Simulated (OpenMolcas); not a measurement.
**S2O (Disulfur monoxide): levels of theory compared**

Aim: a comparison of 6 runs (MP2/ANO-RCC-VDZP) of S2O (Disulfur monoxide). The setting varied is the relativity. 

The calculation is run with OpenMolcas 26.06.

**What is known from experiment.**

The species is the bent gas-phase molecule with the atom order S–S–O; all the values are compiled ones from reference works. Its geometry comes from infrared and microwave spectroscopy and is given under several definitions of structure, which treat zero-point vibration differently and so need not coincide. The S–O distance is 1.45621 ± 0.00013 Å as the equilibrium value r_e, 1.4554 ± 0.0003 Å in the mass-dependent structure r_m^ρ, 1.4586 ± 0.0019 Å in the substitution structure r_s and 1.457 ± 0.015 Å in the effective structure r_0 [4]. These span about 0.003 Å, and the gap of 0.0008 Å between r_e and r_m^ρ exceeds their combined uncertainties. For comparison with a computed energy minimum, r_e is the appropriate S–O distance, since the other three are not defined at the minimum. The S–S distance is 1.8840 ± 0.0002 Å (r_m^ρ), 1.8852 ± 0.0022 Å (r_s) and 1.887 ± 0.012 Å (r_0) [4], three values that agree within their uncertainties. Of these, r_m^ρ is designed to approximate the equilibrium distance most closely, but the S–O results show that it can depart from r_e by more than its quoted error. The S–S–O angle depends little on the definition: it is 117.876 ± 0.004° at equilibrium, 117.89 ± 0.01° for r_m^ρ, 117.91 ± 0.17° for r_s and 118.01 ± 0.43° for r_0 [4], while another compilation gives an r_0 angle of 118° [3].

The rotational constants from rotational spectroscopy, in the A-reduction, are A = 41915.44 MHz, B = 5059.1 MHz and C = 4507.16 MHz [6]. A second compilation lists A₀ = 1.398 cm⁻¹, B₀ = 0.169 cm⁻¹ and C₀ = 0.150 cm⁻¹ for the ground vibrational level [3], and the two sets agree after conversion of units, to the digits given. With B and C close together and A much larger, the molecule is a near-prolate asymmetric top. The total electric dipole moment is 1.47 D [5]. The first ionisation energy of the SSO isomer is 10.584 ± 0.005 eV [2]. The enthalpy of formation of the ideal gas from the elements at 0 K is −12.75 ± 0.25 kcal/mol [1]. This enthalpy includes the molecule's zero-point energy, roughly 3 kcal/mol, which has to be added to a static electronic energy, with the corresponding terms for the elements, before the two are compared.

Sources

[1] a printed reference work, on enthalpies of formation of small gas molecules
[2] a printed reference work, on ionisation energies of gas-phase atoms and small molecules
[3] a printed reference work, on rotational constants and geometry of small molecules
[4] a printed reference work, on Structures of small inorganic molecules from spectroscopy
[5] a printed reference work, on electric dipole moments of small molecules
[6] a printed reference work, on rotational and centrifugal distortion constants of asymmetric rotors

This is context; the session makes no direct comparison.

### 1 The structure to begin with

S2O: 3 atoms, total charge 0, spin state singlet. SMILES: `O=S=S`. Geometry: relaxed at PBE0-D4/def2-TZVP.

Bond lengths: O1–S2 1.453 Å, S2–S3 1.880 Å. Angles: O1–S2–S3 117.8°.

### 2 Energy and forces at MP2/ANO-RCC-VDZP (DKH1) (run 1)

job.inp reads:

```
&GATEWAY
Coord
3
angstrom
O        0.451630       1.204020       0.493170
S        0.529120      -0.205510       0.148940
S       -0.980740      -0.998510      -0.642110
Basis
ANO-RCC-VDZP
Group
NoSym
&SEWARD
Relativistic
R01O00
Expert
&SCF
PrOrbitals
0
&MBPT2
Frozen
11
Grdt
&ALASKA
```

Started as:

```
$ export MOLCAS_MEM=1860
$ pymolcas job.inp > job.log
```

Output:

```text
--- Start Module: gateway ---
[...]
--- Stop Module: gateway /rc=_RC_ALL_IS_WELL_ ---
[...]
 ###    WARNING:  EXPERT option is ON!                                       ###
 ###############################################################################
               SEWARD will generate:
[...]
      Basis functions           50
[...]
       Convergence after  14 Iterations
[...]
::    Total SCF energy                               -872.5342963366
[...]
      Total spin, S                                     0.0000000000
[...]
      Total electronic charge=   40.000000
      Total            charge=   -0.000000
[...]
--- Start Module: mbpt2 ---
[...]
WARNING!
Default frozen orbitals as non valence orbitals is overwritten by user input.
Default values:  11
[...]
       Reference weight ( Cref**2 )         =        0.82327
::    Total MBPT2 energy                             -873.0078534829
[...]
      Dipole Moment (debye):
      Origin of the operator (angstrom)=   -0.0903   -0.2406   -0.0986
                   X=  3.7967E-01               Y= -1.3594E+00               Z= -2.1471E-01           Total=  1.4276E+00
      Quadrupole Moment (debye*angstrom):
[...]
      Total MBPT2 calculations                           0.51      0.68
--- Stop Module: mbpt2 /rc=_RC_ALL_IS_WELL_ ---
--- Start Module: alaska ---
[...]
 *              Molecular gradients               *
 **************************************************
  Irreducible representation: a
 ------------------------------------------------------------------------------------------
                              X                       Y                       Z
 ------------------------------------------------------------------------------------------
  O1                1.22438336672681E-03   -5.92761605668741E-02   -1.52585196321482E-02
  S2               -2.48403792322307E-02    4.49770047861406E-02    2.38252492659274E-03
  S3                2.36159958655229E-02    1.42991557807601E-02    1.28759947055581E-02
 ------------------------------------------------------------------------------------------
--- Stop Module: alaska /rc=_RC_ALL_IS_WELL_ ---
[...]
```

Wall time 16 s (1 thread of Arm Neoverse V1, shared host); peak memory 0.39 GiB.

### 3 Energy and gradient at MP2/ANO-RCC-VDZP (DKH2) (run 2)

job.input reads:

```
>>> EXPORT MOLCAS_PRINT=2

&GATEWAY
 Coord
 3
 angstrom
 O        0.451630       1.204020       0.493170
 S        0.529120      -0.205510       0.148940
 S       -0.980740      -0.998510      -0.642110
 Basis
 ANO-RCC-VDZP
 Group
 NoSym

&SEWARD
 Relativistic
 R02O02
 Expert

&SCF
 PrOrbitals
 0

&MBPT2
 Frozen
 11
 Grdt

&ALASKA
```

Started as:

```
$ export MOLCAS_MEM=1860
$ pymolcas job.input > job.log
```

Output:

```text
--- Start Module: gateway ---
[...]
--- Stop Module: gateway /rc=_RC_ALL_IS_WELL_ ---
[...]
 ###    WARNING:  EXPERT option is ON!                                       ###
 ###############################################################################
               SEWARD will generate:
[...]
      Basis functions           50
[...]
       Convergence after  14 Iterations
[...]
::    Total SCF energy                               -872.1382509881
[...]
      Total spin, S                                     0.0000000000
[...]
      Total electronic charge=   40.000000
      Total            charge=   -0.000000
[...]
--- Start Module: mbpt2 ---
[...]
WARNING!
Default frozen orbitals as non valence orbitals is overwritten by user input.
Default values:  11
[...]
       Reference weight ( Cref**2 )         =        0.82328
::    Total MBPT2 energy                             -872.6117746485
[...]
      Dipole Moment (debye):
      Origin of the operator (angstrom)=   -0.0903   -0.2406   -0.0986
                   X=  3.7928E-01               Y= -1.3578E+00               Z= -2.1444E-01           Total=  1.4260E+00
      Quadrupole Moment (debye*angstrom):
[...]
      Total MBPT2 calculations                           0.53      0.68
--- Stop Module: mbpt2 /rc=_RC_ALL_IS_WELL_ ---
--- Start Module: alaska ---
[...]
 *              Molecular gradients               *
 **************************************************
  Irreducible representation: a
 ------------------------------------------------------------------------------------------
                              X                       Y                       Z
 ------------------------------------------------------------------------------------------
  O1                1.22490665219566E-03   -5.92000940009783E-02   -1.52381335844893E-02
  S2               -2.47654625908638E-02    4.49451248552055E-02    2.40287479852785E-03
  S3                2.35405559386486E-02    1.42549691457923E-02    1.28352587859375E-02
 ------------------------------------------------------------------------------------------
--- Stop Module: alaska /rc=_RC_ALL_IS_WELL_ ---
[...]
```

It took 16 s on 1 thread of Arm Neoverse V1, shared host; peak memory 0.39 GiB.

### 4 Energy and gradient at MP2/ANO-RCC-VDZP (DKH3) (run 3)

job.input reads:

```
>>> EXPORT MOLCAS_PRINT=2
&GATEWAY
Coord
3
angstrom
O        0.451630       1.204020       0.493170
S        0.529120      -0.205510       0.148940
S       -0.980740      -0.998510      -0.642110
Basis=ANO-RCC-VDZP
Group=NoSym
&SEWARD
Relativistic=R03O02
Expert
&SCF
PrOrbitals=0
&MBPT2
Frozen=11
Grdt
&ALASKA
```

Started as:

```
$ export MOLCAS_MEM=1860
$ pymolcas job.input > job.log
```

Output:

```text
--- Start Module: gateway ---
[...]
--- Stop Module: gateway /rc=_RC_ALL_IS_WELL_ ---
[...]
 ###    WARNING:  EXPERT option is ON!                                       ###
 ###############################################################################
               SEWARD will generate:
[...]
      Basis functions           50
[...]
       Convergence after  14 Iterations
[...]
::    Total SCF energy                               -872.1424999487
[...]
      Total spin, S                                     0.0000000000
[...]
      Total electronic charge=   40.000000
      Total            charge=   -0.000000
[...]
--- Start Module: mbpt2 ---
[...]
WARNING!
Default frozen orbitals as non valence orbitals is overwritten by user input.
Default values:  11
[...]
       Reference weight ( Cref**2 )         =        0.82328
::    Total MBPT2 energy                             -872.6160239386
[...]
      Dipole Moment (debye):
      Origin of the operator (angstrom)=   -0.0903   -0.2406   -0.0986
                   X=  3.7928E-01               Y= -1.3578E+00               Z= -2.1444E-01           Total=  1.4260E+00
      Quadrupole Moment (debye*angstrom):
[...]
      Total MBPT2 calculations                           0.54      0.67
--- Stop Module: mbpt2 /rc=_RC_ALL_IS_WELL_ ---
--- Start Module: alaska ---
[...]
 *              Molecular gradients               *
 **************************************************
  Irreducible representation: a
 ------------------------------------------------------------------------------------------
                              X                       Y                       Z
 ------------------------------------------------------------------------------------------
  O1                1.22490404371045E-03   -5.92009122943509E-02   -1.52383517276764E-02
  S2               -2.47662869825476E-02    4.49454624194807E-02    2.40264735111051E-03
  S3                2.35413829387880E-02    1.42554498749110E-02    1.28357043765472E-02
 ------------------------------------------------------------------------------------------
--- Stop Module: alaska /rc=_RC_ALL_IS_WELL_ ---
[...]
```

Wall time 16 s (1 thread of Arm Neoverse V1, shared host); peak memory 0.39 GiB.

Runs 4 to 5 aren't shown in full; the table further down has their settings and results.

### 5 Energy and forces at MP2/ANO-RCC-VDZP (sfX2C) (run 6)

job.input reads:

```
* OS2 MP2
&GATEWAY
Coord
3
angstrom
O        0.451630       1.204020       0.493170
S        0.529120      -0.205510       0.148940
S       -0.980740      -0.998510      -0.642110
Basis = ANO-RCC-VDZP
Group = NoSym
RX2C
&SEWARD
Expert
&SCF
PrOrbitals = 0
&MBPT2
Frozen = 11
Grdt
&ALASKA
```

Started as:

```
$ export MOLCAS_MEM=1860
$ pymolcas job.input > job.log
```

Output:

```text
--- Start Module: gateway ---
[...]
--- Stop Module: gateway /rc=_RC_ALL_IS_WELL_ ---
[...]
 ###    WARNING:  EXPERT option is ON!                                       ###
 ###############################################################################
               SEWARD will generate:
[...]
      Basis functions           50
[...]
       Convergence after  14 Iterations
[...]
::    Total SCF energy                               -872.1367206618
[...]
      Total spin, S                                     0.0000000000
[...]
      Total electronic charge=   40.000000
      Total            charge=   -0.000000
[...]
--- Start Module: mbpt2 ---
[...]
WARNING!
Default frozen orbitals as non valence orbitals is overwritten by user input.
Default values:  11
[...]
       Reference weight ( Cref**2 )         =        0.82328
::    Total MBPT2 energy                             -872.6102435063
[...]
      Dipole Moment (debye):
      Origin of the operator (angstrom)=   -0.0903   -0.2406   -0.0986
                   X=  3.7926E-01               Y= -1.3577E+00               Z= -2.1444E-01           Total=  1.4259E+00
      Quadrupole Moment (debye*angstrom):
[...]
      Total MBPT2 calculations                           0.51      0.64
--- Stop Module: mbpt2 /rc=_RC_ALL_IS_WELL_ ---
--- Start Module: alaska ---
[...]
 *              Molecular gradients               *
 **************************************************
  Irreducible representation: a
 ------------------------------------------------------------------------------------------
                              X                       Y                       Z
 ------------------------------------------------------------------------------------------
  O1                1.22552786236874E-03   -5.91985458455362E-02   -1.52374838815925E-02
  S2               -2.47628803861772E-02    4.49458614766005E-02    2.40406326167353E-03
  S3                2.35373525238352E-02    1.42526843689463E-02    1.28334206199323E-02
 ------------------------------------------------------------------------------------------
--- Stop Module: alaska /rc=_RC_ALL_IS_WELL_ ---
[...]
```

Wall time 15 s (1 thread of Arm Neoverse V1, shared host); peak memory 0.39 GiB.

### 6 The series

```tsv
run	level	energy (Eh)	dipole moment (D) of the reference	HOMO energy (eV)	LUMO energy (eV)	wall time
1	MP2/ANO-RCC-VDZP (DKH1)	-873.007853	1.95	-11.06	-0.73	16 s
2	MP2/ANO-RCC-VDZP (DKH2)	-872.611775	1.95	-11.07	-0.73	16 s
3	MP2/ANO-RCC-VDZP (DKH3)	-872.616024	1.95	-11.07	-0.73	16 s
4	MP2/ANO-RCC-VDZP (DKH4)	-872.615923	1.95	-11.07	-0.73	15 s
5	MP2/ANO-RCC-VDZP (DKH8)	-872.615929	1.95	-11.07	-0.73	15 s
6	MP2/ANO-RCC-VDZP (sfX2C)	-872.610244	1.95	-11.07	-0.73	15 s
```

### 7 What came out

| quantity | value |
| --- | --- |
| run 6: total energy | -872.61024 Eh |
| run 6: dipole moment (mean-field density) | 1.95 D |
| run 6: HOMO energy (Hartree–Fock orbitals) | -11.07 eV |
| run 6: LUMO energy (Hartree–Fock orbitals) | -0.73 eV |
| run 6: HOMO–LUMO gap (Hartree–Fock orbitals) | 10.34 eV |
| run 6: correlation energy (11 core orbitals frozen) | -473.5 mEh |
| run 6: largest force on an atom | 3.144 eV/Å |

What this shows: Some runs of one species differ in core potentials or relativity; totals across that change don't compare. All runs together took 92 s, the longest 16 s.
